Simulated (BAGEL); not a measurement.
# CH6Si (SiMeH3): HF/STO-3G (density fitting with svp-jkfit)

What is the energy difference between two shapes of CH6Si (SiMeH3) at HF/STO-3G (density fitting with svp-jkfit)? 

Program for the calculation: BAGEL 1.2.2.

7 further runs of the same task are left out: 4 that didn't finish, 3 set aside as unsound or not needed.

**Experimental background.**

Methylsilane is a symmetric rotor whose threefold axis runs along the C–Si bond. A compilation of rotational spectroscopy gives the rotational constant B, perpendicular to that axis, as 10968.96 MHz [5]. The compiled C–Si bond length is 1.867 Å [4], and the compiled electric dipole moment of the gas-phase molecule is 0.735 D [1].

The gas-phase heat of formation from the elements is listed as −8.0 kcal/mol, a compiled experimental value [3]. For breaking one Si–H bond to give CH₃SiH₂ and H, a reference work lists an enthalpy of 374.9 kJ/mol at 298 K [6]; this is an older value, and later work puts it higher. Zero-point energy, only partly offset by thermal terms, places this enthalpy roughly 20 kJ/mol below the static bond energy.

Fragmentation on ionization was studied in the gas phase by electron impact with the retarding potential difference method. The compiled appearance energies are 11.45 ± 0.05 eV for CH₄Si⁺, formed with loss of H₂, 11.80 ± 0.05 eV for CH₅Si⁺, formed with loss of H, and 14.05 ± 0.05 eV for CH₃Si⁺, formed with loss of H₂ and H [2]. Among these three channels, loss of H₂ thus opens first, 0.35 eV below loss of a hydrogen atom. These energies are onsets of ion formation, not adiabatic reaction energies.

Sources

[1] a printed reference work, on gas-phase electric dipole moments of small molecules
[2] a printed reference work, on ionization and appearance potentials of silicon compounds
[3] a printed reference work, on calculated and experimental heats of formation of molecules
[4] a printed reference work, on pi bonding and geometry of small molecules
[5] a printed reference work, on rotational energy levels of symmetric rotor molecules
[6] a printed reference work, on bond dissociation energies of polyatomic molecules

This is context; the session makes no direct comparison.

## Step 1: The system as given

CH6Si has 8 atoms, charge 0, and is taken as a singlet. As SMILES, `[H][Si]([H])([H])C`. Geometry: relaxed at GFN2-xTB.

Bond lengths: Si1–C2 1.895 Å, C2–H3 1.086 Å, C2–H4 1.087 Å, C2–H5 1.087 Å, Si1–H6 1.465 Å, Si1–H7 1.465 Å, Si1–H8 1.465 Å. Some angles: Si1–C2–H3 111.3°, Si1–C2–H4 111.3°, Si1–C2–H5 111.3°, C2–Si1–H6 109.6°, C2–Si1–H7 109.6°, C2–Si1–H8 109.6°, H3–C2–H4 107.5°, H3–C2–H5 107.6°, H4–C2–H5 107.6°, H6–Si1–H7 109.4°.

## Step 2: Energy and forces at HF/STO-3G (density fitting with svp-jkfit)

Input file job.json:

```json
{ "bagel": [

{
  "title": "molecule",
  "basis": "sto-3g",
  "df_basis": "svp-jkfit",
  "angstrom": "true",
  "geometry": [
    { "atom": "Si", "xyz": [   -0.001940,    0.003040,   -0.911630 ] },
    { "atom": "C", "xyz": [    0.002260,   -0.003450,    0.983790 ] },
    { "atom": "H", "xyz": [   -1.007880,    0.045000,    1.380680 ] },
    { "atom": "H", "xyz": [    0.551160,    0.846440,    1.380230 ] },
    { "atom": "H", "xyz": [    0.466040,   -0.905320,    1.373720 ] },
    { "atom": "H", "xyz": [    1.377200,   -0.025270,   -1.405730 ] },
    { "atom": "H", "xyz": [   -0.667430,    1.214970,   -1.396360 ] },
    { "atom": "H", "xyz": [   -0.719410,   -1.175410,   -1.404700 ] }
  ]
},
{
  "title": "force",
  "method": [
    {
      "title": "hf"
    }
  ]
}

]}
```

The run is started by

```
$ BAGEL_NUM_THREADS=1 BAGEL job.json > job.out
```

The program printed:

```text
* using 1 threads per process

  ===============================================================
  ===============================================================

  *** Geometry ***

  { "atom" : "Si", "xyz" : [     -0.003666,      0.005745,     -1.722731 ] },
  { "atom" : "C", "xyz" : [      0.004271,     -0.006520,      1.859094 ] },
  { "atom" : "H", "xyz" : [     -1.904617,      0.085038,      2.609107 ] },
  { "atom" : "H", "xyz" : [      1.041541,      1.599540,      2.608257 ] },
  { "atom" : "H", "xyz" : [      0.880688,     -1.710807,      2.595955 ] },
  { "atom" : "H", "xyz" : [      2.602531,     -0.047753,     -2.656445 ] },
  { "atom" : "H", "xyz" : [     -1.261260,      2.295961,     -2.638738 ] },
  { "atom" : "H", "xyz" : [     -1.359488,     -2.221203,     -2.654498 ] },

  Number of auxiliary basis functions:      311

  Since a DF basis is specified, we compute 2- and 3-index integrals:
    o Being stored without compression. Storage requirement is 0.001 GB

  Number of basis functions:       20
  Number of electrons      :       26

    * METHOD: MOLECULE                             0.05

  The gradients will be computed analytically.

  *** RHF ***

  === Nuclear Repulsion ===
    62.7650065773

      * DIIS with orbital gradients will be used.

  === RHF iteration (sto-3g) ===
      0       -326.49708483          0.00742830           0.00
      1       -326.50808204          0.00171107           0.00
      2       -326.50868586          0.00018586           0.00
      3       -326.50869260          0.00001285           0.00
      4       -326.50869263          0.00000266           0.00
      5       -326.50869263          0.00000041           0.00
      6       -326.50869263          0.00000004           0.00
      7       -326.50869263          0.00000001           0.00
    * SCF iteration converged.

    * Permanent dipole moment:
           (   -0.000304,     0.000116,    -0.001559) a.u.

  * Nuclear energy gradient

    o Atom   0
        x          0.0000236658
        y         -0.0000573299
        z          0.0024527262
    o Atom   1
        x         -0.0000984483
        y         -0.0001977179
        z          0.0122555589
    o Atom   2
        x         -0.0029353871
        y          0.0002907848
        z          0.0017831890
    o Atom   3
        x          0.0016525335
        y          0.0026697936
        z          0.0018732364
    o Atom   4
        x          0.0013936813
        y         -0.0027791195
        z          0.0017012620
    o Atom   5
        x          0.0221486089
        y         -0.0004289396
        z         -0.0067644011
    o Atom   6
        x         -0.0107026542
        y          0.0193861010
        z         -0.0065727500
    o Atom   7
        x         -0.0114819999
        y         -0.0188835723
        z         -0.0067288214
  * Gradient computed with                              0.25

    * METHOD: FORCE                                0.32

  ===============================================================
```

Run time: 0.49 s. Hardware: 1 thread of Arm Neoverse V2, shared host.

## Step 3: The distorted shape at the same level

Input file job.json:

```json
{ "bagel" : [

{
  "title" : "molecule",
  "basis" : "sto-3g",
  "df_basis" : "svp-jkfit",
  "angstrom" : true,
  "geometry" : [
    { "atom" : "Si", "xyz" : [   -0.068372,    0.039113,   -0.910687 ] },
    { "atom" : "C", "xyz" : [    0.016558,   -0.030708,    1.006269 ] },
    { "atom" : "H", "xyz" : [   -1.019750,    0.037143,    1.389251 ] },
    { "atom" : "H", "xyz" : [    0.530479,    0.802126,    1.368931 ] },
    { "atom" : "H", "xyz" : [    0.454413,   -0.906308,    1.363052 ] },
    { "atom" : "H", "xyz" : [    1.406389,    0.043657,   -1.412891 ] },
    { "atom" : "H", "xyz" : [   -0.708589,    1.197540,   -1.399825 ] },
    { "atom" : "H", "xyz" : [   -0.705982,   -1.165728,   -1.383423 ] }
  ]
},
{
  "title" : "force",
  "method" : [
    { "title" : "hf" }
  ]
}

]}
```

The run is started by

```
$ BAGEL_NUM_THREADS=1 BAGEL job.json > job.out
```

The program printed:

```text
* using 1 threads per process

  ===============================================================
  ===============================================================

  *** Geometry ***

  { "atom" : "Si", "xyz" : [     -0.129204,      0.073913,     -1.720949 ] },
  { "atom" : "C", "xyz" : [      0.031290,     -0.058030,      1.901573 ] },
  { "atom" : "H", "xyz" : [     -1.927048,      0.070190,      2.625304 ] },
  { "atom" : "H", "xyz" : [      1.002460,      1.515798,      2.586905 ] },
  { "atom" : "H", "xyz" : [      0.858716,     -1.712674,      2.575795 ] },
  { "atom" : "H", "xyz" : [      2.657690,      0.082500,     -2.669977 ] },
  { "atom" : "H", "xyz" : [     -1.339039,      2.263023,     -2.645286 ] },
  { "atom" : "H", "xyz" : [     -1.334113,     -2.202907,     -2.614291 ] },

  Number of auxiliary basis functions:      311

  Since a DF basis is specified, we compute 2- and 3-index integrals:
    o Being stored without compression. Storage requirement is 0.001 GB

  Number of basis functions:       20
  Number of electrons      :       26

    * METHOD: MOLECULE                             0.05

  The gradients will be computed analytically.

  *** RHF ***

  === Nuclear Repulsion ===
    62.6472840158

      * DIIS with orbital gradients will be used.

  === RHF iteration (sto-3g) ===
      0       -326.48467257          0.00761128           0.00
      1       -326.49611181          0.00170997           0.00
      2       -326.49671166          0.00020880           0.00
      3       -326.49671980          0.00001853           0.00
      4       -326.49671985          0.00000397           0.00
      5       -326.49671986          0.00000044           0.00
      6       -326.49671986          0.00000006           0.00
      7       -326.49671986          0.00000001           0.00
    * SCF iteration converged.

    * Permanent dipole moment:
           (    0.115906,    -0.052039,     0.007687) a.u.

  * Nuclear energy gradient

    o Atom   0
        x         -0.0719059967
        y          0.0248464944
        z         -0.0100361503
    o Atom   1
        x          0.0687313666
        y         -0.0173181603
        z          0.0523366389
    o Atom   2
        x         -0.0208583568
        y          0.0044562566
        z          0.0023307967
    o Atom   3
        x         -0.0216460316
        y         -0.0280587104
        z         -0.0155039788
    o Atom   4
        x         -0.0172032996
        y          0.0329747085
        z         -0.0116124070
    o Atom   5
        x          0.0595710407
        y         -0.0002127922
        z         -0.0162362611
    o Atom   6
        x          0.0058361821
        y         -0.0046714627
        z         -0.0003472926
    o Atom   7
        x         -0.0025249047
        y         -0.0120163339
        z         -0.0009313458
  * Gradient computed with                              0.24

    * METHOD: FORCE                                0.31

  ===============================================================
```

Wall time 0.49 s (1 thread of Arm Neoverse V2, shared host).

## Step 4: Outcome

At HF/STO-3G (density fitting with svp-jkfit):

```
                                 quantity          value
                first shape: total energy  -326.50869 Eh
               first shape: dipole moment         0.00 D
    first shape: largest force on an atom     1.191 eV/Å
            distorted shape: total energy  -326.49672 Eh
           distorted shape: dipole moment         0.32 D
distorted shape: largest force on an atom     4.531 eV/Å
   energy change with the atoms displaced       0.326 eV
```

**Reading.** With the atoms displaced the energy rises by 0.33 eV (31.4 kJ/mol). The first shape isn't relaxed at this level, so the change isn't measured from a minimum. The minimal basis adds a large error of its own. The largest force (first shape) is 1.19 eV/Å: the shape isn't a stationary point for this species at this level.
